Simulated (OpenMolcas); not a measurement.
# GeH3F (fluorogermane): a chain of runs, part 2 of 4

OpenMolcas 26.06. The steps go on from the part before.

### Step 5. A geometry optimisation at CASSCF(2,2)/pc-1 (RICD fitting, 3 states averaged, root 2) (run 4)

File step4.inp:

```
* FGeH3 CASSCF
&GATEWAY
BasisSet
F.pc-1....
F1 -1.046500 0.474300 1.162200 angstrom
End of Basis
BasisSet
Ge.pc-1....
Ge2 0.068200 -0.041600 -0.072800 angstrom
End of Basis
BasisSet
H.pc-1....
H3 1.331000 -0.512000 0.658600 angstrom
H4 -0.627800 -1.178000 -0.831200 angstrom
H5 0.325100 1.183600 -0.958100 angstrom
End of Basis
RICD
>>> COPY $CurrDir/step2.RasOrb $Project.RasOrb
>>> EXPORT MOLCAS_MAXITER=40
>>> Do While
&SEWARD
&RASSCF
FileOrb=$Project.RasOrb
Spin=1
Nactel=2 0 0
Inactive=21
Ras2=2
CIRoot=3 3 1
RlxRoot=2
OrbListing=Nothing
OrbAppear=Compact
&SLAPAF
>>> EndDo
```

Command:

```console
export MOLCAS_MEM=1860
pymolcas step4.inp > step4.log
```

Output:

```text
--- Start Module: gateway ---

                                              &GATEWAY

                       available to each process: 1.9 GB of memory, 1 thread

++    Symmetry information:
      ---------------------

                    Character Table for C1

                             E
                    a        1  x, y, xy, Rz, z, xz, Ry, yz, Rx, I
--

++    Basis set information:
      ----------------------

      Basis set label: F.PC-1.........

      Electronic valence basis set:
      ------------------
      Associated Effective Charge   9.000000 au
      Associated Actual Charge      9.000000 au
      Nuclear Model: Point charge

      Shell  nPrim  nBasis  Cartesian Spherical Contaminant
         s       7       3        X
         p       4       2        X
         d       1       1                 X

      Basis set label: GE.PC-1.........

      Electronic valence basis set:
      ------------------
      Associated Effective Charge  32.000000 au
      Associated Actual Charge     32.000000 au
      Nuclear Model: Point charge

      Shell  nPrim  nBasis  Cartesian Spherical Contaminant
         s      12       5        X
         p      10       4        X
         d       7       2                 X

      Basis set label: H.PC-1.........

      Electronic valence basis set:
      ------------------
      Associated Effective Charge   1.000000 au
      Associated Actual Charge      1.000000 au
      Nuclear Model: Point charge

      Shell  nPrim  nBasis  Cartesian Spherical Contaminant
         s       4       2        X
         p       1       1        X
--

++    Molecular structure info:
      -------------------------

                    ************************************************
                    **** Cartesian Coordinates / bohr, angstrom ****
                    ************************************************

     Center  Label                x              y              z                     x              y              z
        1      F1              -1.977598       0.896297       2.196240             -1.046500       0.474300       1.162200
        2      GE2              0.128879      -0.078613      -0.137572              0.068200      -0.041600      -0.072800
        3      H3               2.515225      -0.967540       1.244574              1.331000      -0.512000       0.658600
        4      H4              -1.186370      -2.226097      -1.570740             -0.627800      -1.178000      -0.831200
        5      H5               0.614350       2.236680      -1.810547              0.325100       1.183600      -0.958100

                    ***************************************
                    *    InterNuclear Distances / bohr    *
                    ***************************************

               1 F1            2 GE2           3 H3            4 H4            5 H5
    1 F1       0.000000
    2 GE2      3.291561        0.000000
    3 H3       4.956311        2.897441        0.000000
    4 H4       4.956362        2.897506        4.817859        0.000000
    5 H5       4.956729        2.897431        4.818102        4.818348        0.000000

                    *******************************************
                    *    InterNuclear Distances / angstrom    *
                    *******************************************

               1 F1            2 GE2           3 H3            4 H4            5 H5
    1 F1       0.000000
    2 GE2      1.741819        0.000000
    3 H3       2.622767        1.533260        0.000000
    4 H4       2.622794        1.533294        2.549501        0.000000
    5 H5       2.622988        1.533254        2.549630        2.549760        0.000000

                    **************************************
                    *    Valence Bond Angles / degree    *
                    **************************************
                          Atom centers                 Phi
                      3 H3       2 GE2      4 H4       112.48
                      3 H3       2 GE2      5 H5       112.49
                      4 H4       2 GE2      5 H5       112.50
--

            Nuclear Potential Energy            126.69902991 au

--- Stop Module: gateway /rc=_RC_ALL_IS_WELL_ ---

>>> COPY step2.RasOrb step4.RasOrb

>>> EXPORT MOLCAS_MAXITER = 40

--- Start Module: seward ---

                                              &SEWARD

                       available to each process: 1.9 GB of memory, 1 thread

               SEWARD will generate:
                  Multipole Moment integrals up to order  2
                  Kinetic Energy integrals
                  Nuclear Attraction integrals (point charge)
                  One-Electron Hamiltonian integrals
                  Velocity integrals
                  Orbital angular momentum around ( -0.2719   0.1069   0.3065 )
                  Velocity quadrupole around ( -0.2719   0.1069   0.3065 )
                  RI decomposed two-electron repulsion integrals stored Cholesky style
                   - acCD auxiliary basis
                   - CD Threshold:   1.00E-04

                   Integrals are discarded if absolute value <: 1.00E-14
                   Integral cutoff threshold is set to       <: 1.00E-16

            Nuclear Potential Energy            126.69902991 au

      Basis set specifications :
      Symmetry species         a
      Basis functions           56

--- Stop Module: seward /rc=_RC_ALL_IS_WELL_ ---

--- Start Module: rasscf ---

                                              &RASSCF

                       available to each process: 1.9 GB of memory, 1 thread

[... 56 lines left out ...]
      weights                                0.333 0.333 0.333
[... 48 lines left out ...]
      printout of CI-coefficients larger than  0.05 for root  1
[... 7 lines left out ...]
      energy=   -2176.074837
[... 7 lines left out ...]
      conf/sym  11     Coeff  Weight
[... 14 lines left out ...]
      *                                                    Final results                                                     *
[... 19 lines left out ...]
::    RASSCF root number  1 Total energy:  -2176.42478983
[... 31 lines left out ...]
      Dipole Moment (debye):
[... 81 lines left out ...]
      Dipole Moment (debye):
[... 15 lines left out ...]
      Spin density orbitals for root   1 are written to the SPDORB.1 file
[... 62 lines left out ...]
     Natural orbitals are used in the last CI
[... 25 lines left out ...]
      Perturbation no:    1 converged in    9 steps.
[... 88 lines left out ...]
 Convergence criterion on step/parameter<=: 3.0E-04
[... 40 lines left out ...]
       +  Value      Threshold Converged? +  Value      Threshold Converged? +
[... 113 lines left out ...]
 Convergence not reached yet!
[... 143 lines left out ...]
Iter      Energy       Change     Norm      Max    Element    Max     Element     Final Energy Update Update   Index
[... 88 lines left out ...]
       +  Value      Threshold Converged? +  Value      Threshold Converged? +
[... 88 lines left out ...]
 Convergence not reached yet!
[... 147 lines left out ...]
Iter      Energy       Change     Norm      Max    Element    Max     Element     Final Energy Update Update   Index
[... 89 lines left out ...]
       +  Value      Threshold Converged? +  Value      Threshold Converged? +
[... 87 lines left out ...]
 Convergence not reached yet!
[... 145 lines left out ...]
Iter      Energy       Change     Norm      Max    Element    Max     Element     Final Energy Update Update   Index
[... 89 lines left out ...]
       +  Value      Threshold Converged? +  Value      Threshold Converged? +
[... 87 lines left out ...]
 Convergence not reached yet!
[... 145 lines left out ...]
Iter      Energy       Change     Norm      Max    Element    Max     Element     Final Energy Update Update   Index
[... 89 lines left out ...]
       +  Value      Threshold Converged? +  Value      Threshold Converged? +
[... 87 lines left out ...]
 Convergence not reached yet!
[... 145 lines left out ...]
Iter      Energy       Change     Norm      Max    Element    Max     Element     Final Energy Update Update   Index
[... 89 lines left out ...]
       +  Value      Threshold Converged? +  Value      Threshold Converged? +
[... 113 lines left out ...]
       +  Value      Threshold Converged? +  Value      Threshold Converged? +
[... 87 lines left out ...]
 Convergence not reached yet!
[... 145 lines left out ...]
Iter      Energy       Change     Norm      Max    Element    Max     Element     Final Energy Update Update   Index
[... 89 lines left out ...]
       +  Value      Threshold Converged? +  Value      Threshold Converged? +
[... 87 lines left out ...]
 Convergence not reached yet!
[... 145 lines left out ...]
Iter      Energy       Change     Norm      Max    Element    Max     Element     Final Energy Update Update   Index
[... 89 lines left out ...]
       +  Value      Threshold Converged? +  Value      Threshold Converged? +
[... 87 lines left out ...]
 Convergence not reached yet!
[... 145 lines left out ...]
Iter      Energy       Change     Norm      Max    Element    Max     Element     Final Energy Update Update   Index
[... 89 lines left out ...]
       +  Value      Threshold Converged? +  Value      Threshold Converged? +
[... 87 lines left out ...]
 Convergence not reached yet!
[... 145 lines left out ...]
Iter      Energy       Change     Norm      Max    Element    Max     Element     Final Energy Update Update   Index
[... 89 lines left out ...]
       +  Value      Threshold Converged? +  Value      Threshold Converged? +
[... 6 lines left out ...]
 Convergence not reached yet!

*****************************************************************************************************************
*****************************************************************************************************************

++ Geometry section

********************************************************************************
  Geometrical information of the new structure
********************************************************************************

 *********************************************************
 * Nuclear coordinates for the next iteration / bohr     *
 *********************************************************
  ATOM              X               Y               Z
  F1              -3.501012        1.467365        0.785769
  GE2             -0.538319        0.157326       -0.137431
  H3               3.749326       -1.493017       -0.707342
  H4              -0.842274       -2.616366        0.142732
  H5               1.226766        2.345419       -0.161774

 *********************************************************
 * Nuclear coordinates for the next iteration / angstrom *
 *********************************************************
  ATOM              X               Y               Z
  F1              -1.852656        0.776496        0.415811
  GE2             -0.284866        0.083254       -0.072725
  H3               1.984058       -0.790071       -0.374309
  H4              -0.445712       -1.384521        0.075530
  H5               0.649176        1.241142       -0.085607

--
--- Stop Module: slapaf /rc=_RC_CONTINUE_LOOP_ ---

>>> END DO

--- Start Module: seward ---
--- Stop Module: seward /rc=_RC_ALL_IS_WELL_ ---

--- Start Module: rasscf ---
--- Stop Module: rasscf /rc=_RC_ALL_IS_WELL_ ---
           step4.SpdOrb.1 step4.SpdOrb.2 step4.SpdOrb.3 xmldump
--- Module rasscf spent 2 seconds ---

--- Start Module: slapaf ---
--- Stop Module: slapaf /rc=_RC_INVOKED_OTHER_MODULE_ ---

--- Start Module: alaska ---
--- Stop Module: alaska /rc=_RC_INVOKED_OTHER_MODULE_ ---

--- Start Module: mclr ---

--- Stop Module: mclr /rc=_RC_ALL_IS_WELL_ ---

--- Start Module: alaska ---
--- Stop Module: alaska /rc=_RC_ALL_IS_WELL_ ---

>>> EXPORT MOLCAS_TRAP = UNKNOWN_VARIABLE

--- Start Module: slapaf ---

**********************************************************************************************************************
*                                    Energy Statistics for Geometry Optimization                                     *
**********************************************************************************************************************
                       Energy     Grad      Grad              Step                 Estimated   Geom       Hessian
Iter      Energy       Change     Norm      Max    Element    Max     Element     Final Energy Update Update   Index
  1  -2176.07483725  0.00000000 0.105777  0.039499 nrc004   0.097584  nrc004    -2176.08237597 RS-RFO  None      0
  2  -2176.08733497 -0.01249772 0.066886  0.032154 nrc005  -0.250905* nrc009    -2176.09812472 RS-RFO  BFGS      0
  3  -2176.10491065 -0.01757567 0.035618  0.035757 nrc009   0.195900* nrc009    -2176.11128677 RS-RFO  BFGS      0
[... 36 lines of this table left out ...]
 40  -2176.21851865  0.01051342 0.083512  0.042871 nrc006  -0.358380* nrc001    -2176.23027551 RS-RFO  BFGS      0

       +----------------------------------+----------------------------------+
       +    Cartesian Displacements       +    Gradient in internals         +
       +  Value      Threshold Converged? +  Value      Threshold Converged? +
 +-----+----------------------------------+----------------------------------+
 + RMS + 1.5581E-01  1.2000E-03     No    + 2.7837E-02  3.0000E-04     No    +
 +-----+----------------------------------+----------------------------------+
 + Max + 2.7140E-01  1.8000E-03     No    + 4.2871E-02  4.5000E-04     No    +
 +-----+----------------------------------+----------------------------------+

 No convergence after max iterations

*****************************************************************************************************************
*****************************************************************************************************************

++ Geometry section

********************************************************************************
  Geometrical information of the final structure
********************************************************************************

  NOTE: on convergence the final predicted structure will be printed here.
  This is not identical to the structure printed in the head of the output.

 *********************************************************
 * Nuclear coordinates of the final structure / bohr     *
 *********************************************************
  ATOM              X               Y               Z
  F1              -3.399435        1.401979        0.750281
  GE2             -0.455713        0.143982       -0.249835
  H3               3.484160       -1.451364       -0.673211
  H4              -0.783936       -2.627902        0.194533
  H5               1.249410        2.394031       -0.099814

 *********************************************************
 * Nuclear coordinates of the final structure / angstrom *
 *********************************************************
  ATOM              X               Y               Z
  F1              -1.798904        0.741895        0.397032
  GE2             -0.241153        0.076192       -0.132207
  H3               1.843738       -0.768029       -0.356248
  H4              -0.414841       -1.390626        0.102942
  H5               0.661160        1.266867       -0.052819

                    ***************************************
                    *    InterNuclear Distances / bohr    *
                    ***************************************

               1 F1            2 GE2           3 H3            4 H4            5 H5
    1 F1       0.000000
    2 GE2      3.353847        0.000000
    3 H3       7.586288        4.271647        0.000000
    4 H4       4.836283        2.826400        4.511525        0.000000
    5 H5       4.828933        2.827131        4.484412        5.425951        0.000000

                    *******************************************
                    *    InterNuclear Distances / angstrom    *
                    *******************************************

               1 F1            2 GE2           3 H3            4 H4            5 H5
    1 F1       0.000000
    2 GE2      1.774779        0.000000
    3 H3       4.014491        2.260458        0.000000
    4 H4       2.559251        1.495666        2.387396        0.000000
    5 H5       2.555361        1.496053        2.373048        2.871290        0.000000

                    **************************************
                    *    Valence Bond Angles / degree    *
                    **************************************
                          Atom centers                 Phi
                      4 H4       2 GE2      5 H5       147.38
--
--- Stop Module: slapaf /rc=_RC_NOT_CONVERGED_ ---

.#######################.
.# Convergence problem #.
.#######################.

    Timing: Wall=160.74 User=134.31 System=25.80
```

Wall time 2.7 min (1 thread of Arm Neoverse V1, shared host); peak memory 0.083 GiB.

No converged result was reached.

[end of part 2 of 4]
